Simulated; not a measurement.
# Tc (hcp): from the first guess to the electronic structure, part 2 of 3

What volume does Tc (hcp) take, and is it a metal or an insulator at this level? The pressure is brought towards zero step by step, and the electronic structure follows. The run doesn't test whether this is the element's stable form.

unnamed code; DFT HSE06, scalar-relativistic, plane waves, PAW (the target; the first runs use scalar-relativistic PBE).

## 4. Volume 13.317 Å³/atom, shape and atoms relaxed

input.yaml reads:

```yaml
crystal:
  lattice:
    - [2.6804508882, 0.0, 0.0]
    - [-1.3402254441, 2.3213385628, 0.0]
    - [0.0, 0.0, 4.2803277506]
  atoms:
    - { symbol: Tc, position: [0.3333333333, 0.6666666667, 0.75] }
    - { symbol: Tc, position: [0.6666666667, 0.3333333333, 0.25] }
basis:
  ecutwfc: 600
  ecutrho_ratio: 5
kpoints:
  mp_grid: { grid: [8, 8, 6] }
hamiltonian:
  xc: hse06
scf:
  occupations: { method: gaussian, width: 0.05 }
output:
  forces: true
  stress: true
  eigenvalues: true
relax:
  f_tol: 0.04
  max_steps: 40
  cell: { stress_tol: 0.4, fix: [volume] }
```

The program printed:

```text
Warning: RAYON_NUM_THREADS=4 ignored (pool sized by the plan → 4); use --threads N
Engine: dft, aarch64-unknown-linux-gnu
Pseudopotentials: kind: paw
Pseudopotential: Tc, paw, valence charge 15, recommended cutoff 500 eV (normal), Tc.paw
Functional definition: HSE06
  parameter a = 0.25
  parameter omega = 0.11/bohr
  exchange = pbe_x - a*pbe_x_sr(omega) + a*exact_x_sr(omega)
  correlation = pbe_c
Crystal: 2 atoms, lattice volume = 26.633 Å³
Basis set: ecut = 600 eV, 905 PW (Γ), exchange–correlation on 48×48×80 points (8 copies of the dense FFT grid, shifted against one another)
Bands: 19, of which v1, the nominal top of the filled ones, is band 15 counted from 1 (14 counted from 0)
Symmetry: 24 space group operations
Space group: P63/mmc (ITA 194), of the structure as read, at distance tolerance 3.0e-5 Å
k-points: 40 of 384
Non-local potential: Tc, projectors of the file, l = 0: 3, l = 1: 3, l = 2: 2, l = 3: 2
PAW form: soft (Blöchl's): semilocal exchange-correlation on the pseudo side does not see the compensation charge
PAW frozen core: Tc, regenerated for the run's functional, and the local potential with it (the file was generated under x = pbe(κ = 0.804, μ = 0.2195149727645171), c = pbe(β = 0.06672455060314922))
PAW one-centre angular grid: Tc, 590 points (default); XC on 64 Gauss nodes
Initial density: superposition of atomic densities (chi_scale 0.1, normalization cell)
Initial wavefunctions: pseudopotential atomic-orbital guess
Functional: x = pbe(κ = 0.804, μ = 0.2195149727645171), c = pbe(β = 0.06672455060314922), warm-up for x = pbe(κ = 0.804, μ = 0.2195149727645171) + 0.25 (exact − pbe) at short range (hse, ω = 0.20786987370883472 Å⁻¹), c = pbe(β = 0.06672455060314922); HSE06 as pw.x's `hse` composes it (authors' and Libxc's form: `xc: wpbeh`)
SCF iter   1: F=—  HF=-10796.189465 eV  |F-HF|=—  |Δ(HF+E_count)|=         —  Δρ=5.77e-2  dr2=8.18e-1  ethr=1.00e-1  ⟨swp⟩=3.7  Hψ=1987  notcnv=0
preconditioner: auto → none  [insulator: Δε(μ)=0.115 eV  Ē_g=5.733 eV  σ=0.050 eV  W_gap=0.89  n_scr=8 (ndim 8)  ℏωp=26.9 eV  f_vac=0.000  D(μ)=0.76/eV (n_scr^D=2)]
iter 2 solved again at ethr=5.45e-5 eV; its pass at ethr=2.73e-3 eV (dr2=1.64e-2 eV) is discarded
SCF iter   2: F=—  HF=-10795.910490 eV  |F-HF|=—  |Δ(HF+E_count)|=   2.79e-1  Δρ=1.16e-2  dr2=1.64e-2  ethr=5.45e-5  ⟨swp⟩=2.4  Hψ=3556  notcnv=0
SCF iter   3: F=—  HF=-10795.908624 eV  |F-HF|=—  |Δ(HF+E_count)|=   1.87e-3  Δρ=4.89e-3  dr2=2.14e-3  ethr=5.45e-5  ⟨swp⟩=2.0  Hψ=1390  notcnv=0
SCF iter   4: F=—  HF=-10795.908682 eV  |F-HF|=—  |Δ(HF+E_count)|=   5.78e-5  Δρ=3.10e-4  dr2=1.09e-5  ethr=7.12e-6  ⟨swp⟩=3.0  Hψ=1544  notcnv=0
SCF iter   5: F=—  HF=-10795.908684 eV  |F-HF|=—  |Δ(HF+E_count)|=   1.79e-6  Δρ=8.54e-5  dr2=7.61e-7  ethr=3.64e-8  ⟨swp⟩=4.0  Hψ=1745  notcnv=0
SCF iter   6: F=—  HF=-10795.908683 eV  |F-HF|=—  |Δ(HF+E_count)|=   2.22e-7  Δρ=1.72e-5  dr2=5.35e-8  ethr=2.54e-9  ⟨swp⟩=3.4  Hψ=1683  notcnv=0
SCF iter   7: F=—  HF=-10795.908683 eV  |F-HF|=—  |Δ(HF+E_count)|=   1.83e-8  Δρ=4.06e-6  dr2=3.95e-9  ethr=1.78e-10  ⟨swp⟩=2.9  Hψ=1440  notcnv=0
SCF iter   8: F=-10795.908683 eV  HF=-10795.908683 eV  |F-HF|=3.27e-11  |Δ(HF+E_count)|=   1.04e-9  Δρ=6.52e-7  dr2=5.14e-11  ethr=1.32e-11  ⟨swp⟩=3.5  Hψ=1893  notcnv=0
SCF 1 converged in 8 iterations: F = -10795.908683 eV  dr2 = 5.14e-11
Initial density: handed on by an earlier stage of this run
Initial wavefunctions: those handed on with the density
Functional: x = pbe(κ = 0.804, μ = 0.2195149727645171) + 0.25 (exact − pbe) at short range (hse, ω = 0.20786987370883472 Å⁻¹), c = pbe(β = 0.06672455060314922); HSE06 as pw.x's `hse` composes it (authors' and Libxc's form: `xc: wpbeh`)
Exchange kernel: α = 0.2500, screened, ω = 0.2079 Å⁻¹, Wigner–Seitz truncation, v(0) = 1046.2272 eV·Å³, q-mesh 8×8×6, nearest image of the exchange supercell L = 21.44 Å, pair-density grid 15×15×24, without the augmentation charges, whose exchange is taken in its separable form by FFT convolution over the k-point mesh (sized by the pseudopotential files, 20×20×36 at the most), smooth part of the exact exchange by density-matrix convolution
Frozen-core exchange: fock
iter 1 solved again at ethr=1.38e-4 eV; its pass at ethr=1.00e-1 eV (dr2=4.13e-2 eV) is discarded
SCF iter   1: F=—  HF=-10799.201583 eV  |F-HF|=—  |Δ(HF+E_count)|=         —  Δρ=1.32e-2  dr2=4.79e-2  ethr=1.38e-4  ⟨swp⟩=3.1  Hψ=3180  notcnv=0
preconditioner: auto → none  [insulator: Δε(μ)=0.113 eV  Ē_g=6.521 eV  σ=0.050 eV  W_gap=0.69  n_scr=8 (ndim 8)  ℏωp=26.9 eV  f_vac=0.000  D(μ)=0.39/eV (n_scr^D=2)]
SCF iter   2: F=—  HF=-10799.181326 eV  |F-HF|=—  |Δ(HF+E_count)|=   2.03e-2  Δρ=1.12e-3  dr2=6.92e-4  ethr=1.38e-4  ⟨swp⟩=3.0  Hψ=2018  notcnv=0
SCF iter   3: F=—  HF=-10799.186094 eV  |F-HF|=—  |Δ(HF+E_count)|=   4.77e-3  Δρ=1.70e-3  dr2=6.30e-4  ethr=3.21e-7  ⟨swp⟩=4.3  Hψ=2011  notcnv=0
SCF iter   4: F=—  HF=-10799.185839 eV  |F-HF|=—  |Δ(HF+E_count)|=   2.55e-4  Δρ=5.10e-4  dr2=4.22e-5  ethr=3.21e-7  ⟨swp⟩=3.3  Hψ=1985  notcnv=0
SCF iter   5: F=—  HF=-10799.186003 eV  |F-HF|=—  |Δ(HF+E_count)|=   1.64e-4  Δρ=2.59e-4  dr2=1.63e-5  ethr=6.60e-8  ⟨swp⟩=4.1  Hψ=1740  notcnv=0
SCF iter   6: F=-10799.185997 eV  HF=-10799.185997 eV  |F-HF|=3.13e-9  |Δ(HF+E_count)|=   6.34e-6  Δρ=7.53e-6  dr2=1.30e-6  ethr=4.99e-8  ⟨swp⟩=3.0  Hψ=1643  notcnv=0
SCF 2 stopped early in 6 iterations: F = -10799.185997 eV  dr2 = 1.30e-6
hybrid outer 1: dexx = +5.624e-3 eV, tail = 6.69e-6 eV
Exchange kernel: α = 0.2500, screened, ω = 0.2079 Å⁻¹, Wigner–Seitz truncation, v(0) = 1046.2272 eV·Å³, q-mesh 8×8×6, nearest image of the exchange supercell L = 21.44 Å, pair-density grid 15×15×24, without the augmentation charges, whose exchange is taken in its separable form by FFT convolution over the k-point mesh (sized by the pseudopotential files, 20×20×36 at the most), smooth part of the exact exchange by density-matrix convolution
Frozen-core exchange: fock
SCF iter   1: F=—  HF=-10799.185971 eV  |F-HF|=—  |Δ(HF+E_count)|=         —  Δρ=3.57e-5  dr2=3.40e-7  ethr=1.12e-7  ⟨swp⟩=4.2  Hψ=1867  notcnv=0
preconditioner: auto → none  [insulator: Δε(μ)=0.116 eV  Ē_g=6.470 eV  σ=0.050 eV  W_gap=0.68  n_scr=8 (ndim 8)  ℏωp=26.9 eV  f_vac=0.000  D(μ)=0.36/eV (n_scr^D=2)]
SCF iter   2: F=—  HF=-10799.185972 eV  |F-HF|=—  |Δ(HF+E_count)|=   9.16e-7  Δρ=1.40e-5  dr2=4.87e-8  ethr=6.39e-10  ⟨swp⟩=4.0  Hψ=1784  notcnv=0
SCF iter   3: F=—  HF=-10799.185972 eV  |F-HF|=—  |Δ(HF+E_count)|=   1.51e-8  Δρ=3.51e-6  dr2=1.71e-8  ethr=1.19e-10  ⟨swp⟩=3.0  Hψ=1643  notcnv=0
SCF iter   4: F=—  HF=-10799.185972 eV  |F-HF|=—  |Δ(HF+E_count)|=   1.07e-7  Δρ=2.13e-6  dr2=4.51e-9  ethr=2.03e-12  ⟨swp⟩=4.6  Hψ=2138  notcnv=0
SCF iter   5: F=-10799.185972 eV  HF=-10799.185972 eV  |F-HF|=1.29e-10  |Δ(HF+E_count)|=   1.46e-8  Δρ=1.00e-6  dr2=3.17e-10  ethr=1.88e-12  ⟨swp⟩=4.1  Hψ=1591  notcnv=0
SCF 3 converged in 5 iterations: F = -10799.185972 eV  dr2 = 3.17e-10
  Residual-converged pass: ⟨swp⟩=2.4  Hψ=1368  notcnv=0  max |occ|·‖R‖ = 7.5e-7 eV (tolerance 7.5e-7 eV)  dr2=3.17e-10  dr2_onsite=7.55e-12  max |Δocc| = 9.4e-13
hybrid outer 2: dexx = +1.653e-6 eV, tail = 1.64e-9 eV, Δε = 1.94e-3 eV (about 3.14e-5 eV left of the loop's levels)
relax step   1: F+E_penalty+E_count = -10799.18597230 eV  Δ(F+E_penalty+E_count) = +0.000e0 eV  max|allowed force component| = 1.619e-17 eV/Å  Δτ_max = 0.0000 Å  P = +16.336 GPa  Ω = 26.633 Å³  fix = [volume]  reactions: volume +16.336 GPa  (19 SCF iters, accepted)
[... 26 lines left out ...]
relax step   2: F+E_penalty+E_count = -10799.18571071 eV  Δ(F+E_penalty+E_count) = +2.616e-4 eV  max|allowed force component| = 9.599e-17 eV/Å  Δτ_max = 0.0000 Å  P = +16.259 GPa  Ω = 26.633 Å³  energy of the carried Pulay correction = -4.483e-7 eV  fix = [volume]  (12 SCF iters, rejected (line search))
[... 25 lines left out ...]
relax step   3: F+E_penalty+E_count = -10799.18666272 eV  Δ(F+E_penalty+E_count) = -6.904e-4 eV  max|allowed force component| = 1.619e-17 eV/Å  Δτ_max = 0.0000 Å  P = +16.286 GPa  Ω = 26.633 Å³  energy of the carried Pulay correction = -2.094e-7 eV  fix = [volume]  reactions: volume +16.286 GPa  (11 SCF iters, accepted)
[... 16 lines left out ...]
relax step   4: F+E_penalty+E_count = -10799.18666256 eV  Δ(F+E_penalty+E_count) = +1.503e-7 eV  max|allowed force component| = 1.619e-17 eV/Å  Δτ_max = 0.0000 Å  P = +16.286 GPa  Ω = 26.633 Å³  fix = [volume]  reactions: volume +16.286 GPa  stress off target by 4.41e-2 GPa on what of the cell is left free  SCF on the basis re-selected at this cell (its energy is not comparable with the rows above)  (4 SCF iters)
basis re-selected at this cell: Δ(F+E_penalty+E_count) = +1.503e-7 eV, ΔP = +0.000 GPa vs the last step (what re-selecting the basis moved, of the pressure what is left beyond the Pulay correction that the steps carried, after the strain that the cell walked since its last selection, with what the two solves' SCF thresholds leave and, on support functions, any second-order correction that the steps lacked; it is no measure of the basis error at this ecutwfc). This SCF's stress stands 4.41e-2 GPa from its target on what of the cell is left free (relax.cell.stress_tol is 4.00e-1 GPa) and its largest allowed force component is 1.62e-17 eV/Å (relax.f_tol is 4.00e-2 eV/Å): within both
hybrid SCF converged: 2 outer / 4 inner (+0 warm-up), last move |dexx| = 8.87e-12 eV, tail = 5.33e-11 eV
Stability not checked: this state was not tested for a lower state beside it, because the functional holds exact exchange (a hybrid, or Hartree-Fock), whose exchange loop this test does not read (fock_operator; see scf.lower_state_search)
Free energy (F): -10799.186663 eV
Frozen-core exchange: fock
Harris-Foulkes:  -10799.186663 eV  (|F-HF|=4.37e-11)
Internal energy: -10799.186206 eV  (E = F + TS)
E sigma→0 (E₀):  -10799.186434 eV
Entropy (-TS):   -0.000456 eV (-0.228 meV/atom)
Fermi energy:    24.054196 eV
--- Per-component energies (eV) ---
  E_band       = -106.926293
  E_kinetic    = 1251.585411
  E_local      = -2228.678266  (includes V_loc(G=0)·N_el)
  E_nonlocal   = 569.541550
  E_hartree    = 597.328930
  E_xc         = -383.445743
  E_vxc        = -468.778080  (∫ρ·V_xc dr)
  E_exx        = -96.035781  (= α·E_x^exact, valence–valence)
  E_paw        = -6560.940042  (= ΣΔE_a)
  E_vpaw       = -233.183202  (= ΣTr[D̂ρ^β])
  E_aug_tail   = -0.000005  (compensation charges beyond the density's cutoff)
  E_ewald      = -3947.628222
  E_core_change = -0.914037  (= ΣΔE_core)
  E_smearing   = -0.000456  (= −TS)
  E_closure    = -0.000000  (closes the sum)
  Σ components = -10799.186663   (vs F -10799.186663, Δ=-1.82e-12)
--- Forces (eV/Å), atoms counted from 1 ---
  atom   1  Tc    -0.00000000     0.00000000     0.00000000
  atom   2  Tc     0.00000000     0.00000000    -0.00000000
  max |Σ_I F_I| component: 1.39e-17 eV/Å
--- Stress (GPa, compression-positive) ---
       16.307920      -0.000000       0.000000
       -0.000000      16.307920       0.000000
        0.000000       0.000000      16.241796
  P = ⅓ Tr σ = 16.2859 GPa (162.859 kbar)
--- Band table (eV; the first three rows and the last of 40) ---
  k-point 0: bands = ["-47.0867", "-46.7224", "-18.5425", "-16.9451", "-16.9451", "-16.6901", "-16.6901", "-16.6264", "15.4947", "17.2739", "22.0727", "22.0727", "22.1081", "22.9011", "22.9011", "23.9628", "23.9628", "26.0328", "27.4176"]
  k-point 1: bands = ["-47.0629", "-46.7475", "-18.4227", "-16.9283", "-16.9283", "-16.7648", "-16.7076", "-16.7076", "15.8612", "17.4056", "21.8638", "21.8638", "21.9068", "22.6727", "22.6727", "24.5065", "24.5065", "25.0749", "27.4550"]
  k-point 2: bands = ["-46.9976", "-46.8155", "-18.0898", "-17.1344", "-16.8822", "-16.8822", "-16.7549", "-16.7549", "16.7947", "17.6863", "21.5222", "21.6799", "21.6799", "22.1967", "22.1967", "23.1566", "25.5912", "25.5912", "27.3013"]
  k-point 39: bands = ["-46.6713", "-46.6713", "-18.2172", "-18.2172", "-17.6595", "-17.6595", "-16.9658", "-16.9658", "18.7536", "18.7536", "20.1350", "20.1350", "21.8545", "21.8545", "24.2303", "24.2303", "27.6112", "27.6112", "34.1192"]
--- Relaxed structure (3 steps of the walk, 2 accepted, 1 SCFs on fresh bases) ---
  F+E_penalty+E_count = -10799.18666256 eV   max|allowed force component| = 1.619e-17 eV/Å   (the final SCF, on the basis selected at the relaxed cell)
  cell:  # Å, volume = 26.6332 Å³
    - [2.676475120997105, -4.609734901618412e-34, 1.152433725404603e-34]
    - [-1.3382375604985526, 2.3178954473805224, -1.5742537450806278e-34]
    - [1.840285183835451e-34, -1.840285183835451e-34, 4.293053612303843]
  atoms:
    - { symbol: Tc, position: [0.33333333333333337, 0.6666666666666667, 0.75] }
    - { symbol: Tc, position: [0.6666666666666667, 0.33333333333333337, 0.25] }
```

Run time: 83 s. Hardware: 4 threads of an Arm CPU, shared host; peak memory 2.3 GiB.

Step by step:

```tsv
step	energy from step 1 (meV/atom)	largest force component (eV/Å)	pressure (GPa)	volume (Å³/atom)
1	0.0	0.000	16.34	13.317
2	0.1	0.000	16.26	13.317
3	-0.3	0.000	16.29	13.317
4	-0.3	0.000	16.29	13.317
```

Step 1 is the start. Step 2 was tried and not accepted. Step 4 repeats the geometry before it on a plane-wave basis chosen anew for the final cell, which leaves the energy as it was. The run keeps the 24 symmetry operations that it found, so it can't reach a distortion that breaks them.

In short: volume 13.317 Å³/atom, pressure 16.29 GPa, no gap.

## 5. Next volume: 13.899 Å³/atom, shape and atoms relaxed

input.yaml: that of step 4 with these lines changed.

```diff
@@ -2,5 +2,5 @@
   lattice:
-    - [2.6804508882, 0.0, 0.0]
-    - [-1.3402254441, 2.3213385628, 0.0]
-    - [0.0, 0.0, 4.2803277506]
+    - [2.7149567212, 0.0, 0.0]
+    - [-1.3574783606, 2.3512214907, 0.0]
+    - [0.0, 0.0, 4.3547779196]
   atoms:
```

The program printed, cut to the lines that bear on the results:

```text
Warning: RAYON_NUM_THREADS=4 ignored (pool sized by the plan → 4); use --threads N
[...]
[... 3 set-up lines as earlier in the session ...]
[...]
Crystal: 2 atoms, lattice volume = 27.799 Å³
Basis set: ecut = 600 eV, 941 PW (Γ), exchange–correlation on 50×50×80 points (8 copies of the dense FFT grid, shifted against one another)
[...]
--- Relaxed structure (1 steps of the walk, 1 accepted, 1 SCFs on fresh bases) ---
  F+E_penalty+E_count = -10799.24355142 eV   max|allowed force component| = 9.252e-18 eV/Å   (the final SCF, on the basis selected at the relaxed cell)
  cell:  # Å, volume = 27.7986 Å³
    - [2.7149567211800782, 0.0, 0.0]
    - [-1.3574783605900391, 2.351221490717253, 0.0]
    - [0.0, 0.0, 4.3547779196]
  atoms:
    - { symbol: Tc, position: [0.33333333333333337, 0.6666666666666667, 0.75] }
    - { symbol: Tc, position: [0.6666666666666666, 0.33333333333333337, 0.25] }
```

Wall time 45 s (4 threads of an Arm CPU, shared host); peak memory 2.5 GiB.

The steps of the relaxation:

```tsv
step	energy from step 1 (meV/atom)	largest force component (eV/Å)	pressure (GPa)	volume (Å³/atom)
1	0.0	0.000	-0.02	13.899
2	0.0	0.000	-0.02	13.899
```

Step 1 is the start. Step 2 repeats the geometry before it on a plane-wave basis chosen anew for the final cell, which leaves the energy as it was. The run keeps the 24 symmetry operations that it found, so it can't reach a distortion that breaks them.

In short: volume 13.899 Å³/atom, pressure -0.02 GPa, a metal on this mesh.

## 6. The way to zero pressure

```tsv
step	level	mesh	relaxed	volume (Å³/atom)	pressure (GPa)
2	PBE	8×8×4	all	14.400	-0.09
3	HSE06	8×8×6	nothing	14.400	-11.29
4	HSE06	8×8×6	shape, atoms	13.317	16.29
5	HSE06	8×8×6	shape, atoms	13.899	-0.02
```

The cell before and after:

| cell as typed | before | after | change |
| --- | --- | --- | --- |
| a (Å) | 2.740 | 2.715 | -0.9 % |
| b (Å) | 2.740 | 2.715 | -0.9 % |
| c (Å) | 4.395 | 4.355 | -0.9 % |
| volume (Å³/atom) | 14.288 | 13.899 | -2.7 % |
| shortest distance (Å) | 2.708 | 2.683 | -0.9 % |
| space group | P6_3/mmc | P6_3/mmc | same |

(Continued in part 3 of 3.)
